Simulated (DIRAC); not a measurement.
# PBE0/dyall-cv2z (X2C-SO, amfi charge 2, uncontracted yes) run of CuF (fluorocopper)

Aim: a point of an energy scan of CuF (fluorocopper). 

The results are computed with DIRAC 26.1 (patched).

22 further runs of the same task are left out: 22 set aside as unsound or not needed. Runs told in other sessions of the task aren't counted.

**What is known from experiment.**

The values describe the isolated diatomic molecule, in its X ¹Σ⁺ ground state, and all come from reference works.

The equilibrium bond length is given as 1.745 Å [2] and 1.743 Å [3], both from spectroscopy. A third compilation has 1.749 Å [4], an old value that later measurements have replaced with one near 1.745 Å. The first two are equilibrium distances, so they can be set directly beside the minimum of a computed potential curve, to within a few thousandths of an ångström.

The harmonic stretching frequency is 621.55 cm⁻¹ in one compilation [2] and 622.65 cm⁻¹ for ⁶³Cu¹⁹F in another [3]. Both compare with a computed harmonic frequency, without an anharmonic correction; agreement closer than one or two cm⁻¹ carries no weight.

The bond energy is the least settled quantity. One source gives an experimental value of 103 kcal/mol [5], another 88 ± 10 kcal/mol [4]. The lower figure is old, and later measurements are higher, so 103 kcal/mol is the better reference, though only for a coarse check.

The first ionization energy is 10.15 ± 0.02 eV, from work of 1980 [1]. It is best compared with the difference in total energy between the cation and the neutral molecule, not with an orbital energy.

Sources

[1] a printed reference work, on gas-phase ionization energies and ion formation enthalpies
[2] a printed reference work, on spectroscopic constants of ground-state diatomic molecules
[3] a printed reference work, on spectroscopic constants of diatomic molecules
[4] a printed reference work, on bonding in diatomic transition metal molecules
[5] a printed reference work, on polar covalence and bond energies of gaseous halides

The runs below aren't set against these values.

## (1) The system as given

CuF: 2 atoms, total charge 0, spin state singlet. As SMILES, `[F][Cu]`.

Bond lengths: F1–Cu2 1.716 Å.

## (2) A point of an energy scan at PBE0/dyall-cv2z (X2C-SO, amfi charge 2, uncontracted yes)

mol.mol

```
DIRAC
CuF
basis from the library
C   2              A
        9.    1
F         0.00000000      0.00000000      0.00000000
LARGE BASIS dyall.cv2z
       29.    1
Cu        0.00000000      0.00000000      1.71633600
LARGE BASIS dyall.cv2z
FINISH
```

run.inp

```
! DIRAC input
**DIRAC
.WAVE FUNCTION
**HAMILTONIAN
.X2C
.DFT
PBE0
*AMFI
.AMFICH
 +2
**INTEGRALS
*READIN
.UNCONTRACT
**GRID
.ULTRAFINE
**WAVE FUNCTION
.SCF
*END OF INPUT
```

The run is started by

```sh
$ pam --inp=run.inp --mol=mol.mol --noarch --mw=163 --aw=368
```

What it wrote:

```text
[...]
It.    1    -940.4938418955      0.00D+00  0.00D+00  0.00D+00               0.02915701s   Atom. scrpot
[...]
It.   17    -1754.463326894     -1.02D-11 -1.97D-07  2.86D-08   DIIS   9    0.38500000s   LL
[...]
* Convergence after   17 iterations.
[...]
                                   TOTAL ENERGY
                                   ------------
   Charge of molecule : 0
   Electronic energy                        :    -1834.9343138984182
   Other contributions to the total energy
   Nuclear repulsion energy                 :       80.4709870048662
[...]
   Total energy                             :    -1754.4633268935520
[...]
  * Closed shell, f = 1.0000
   -326.8782037399  ( 2)       -39.7202246168  ( 2)       -34.7460663501  ( 2)       -34.0056835650  ( 2)       -24.6874184128  ( 2)
     -4.4967377631  ( 2)        -2.9395964265  ( 2)        -2.8472634712  ( 2)        -1.0942093442  ( 2)        -0.4046162697  ( 2)
     -0.3687066059  ( 2)        -0.2802448843  ( 2)        -0.2614243490  ( 2)
  * Virtual eigenvalues, f = 0.0000
[...]
  * Closed shell, f = 1.0000
    -34.0050656785  ( 2)        -2.8409422311  ( 2)        -0.3667129158  ( 2)        -0.3018804232  ( 2)        -0.2753123516  ( 2)
  * Virtual eigenvalues, f = 0.0000
      0.0159365818  ( 2)         0.2412091654  ( 2)         0.6267434836  ( 2)         0.7856476303  ( 2)         0.8826652464  ( 2)
      1.2682031916  ( 2)         1.3285855068  ( 2)         2.4028301511  ( 2)         3.0104789335  ( 2)         3.6344181124  ( 2)
[...]
  * Closed shell, f = 1.0000
     -0.2932459737  ( 2)
  * Virtual eigenvalues, f = 0.0000
      0.7884214792  ( 2)         1.2681434389  ( 2)         1.2820858127  ( 2)         3.6355950154  ( 2)         3.7871847794  ( 2)
      7.3157168858  ( 2)         7.3195519765  ( 2)        13.7392524853  ( 2)        48.2419331081  ( 2)       193.8302990721  ( 2)
[...]
* HOMO - LUMO gap:
    E(LUMO) :    -0.10527749 au (symmetry E1 )
  - E(HOMO) :    -0.26142435 au (symmetry E1 )
  ------------------------------------------
    gap     :     0.15614686 au
[...]
```

Wall time 7.2 s (1 thread of Arm Neoverse V1, shared host); peak memory 0.075 GiB.

## (3) What came out

At PBE0/dyall-cv2z (X2C-SO, amfi charge 2, uncontracted yes):

| quantity | value |
| --- | --- |
| total energy | -1754.46333 Eh |
| HOMO energy | -7.11 eV |
| LUMO energy | -2.86 eV |
| HOMO–LUMO gap | 4.25 eV |
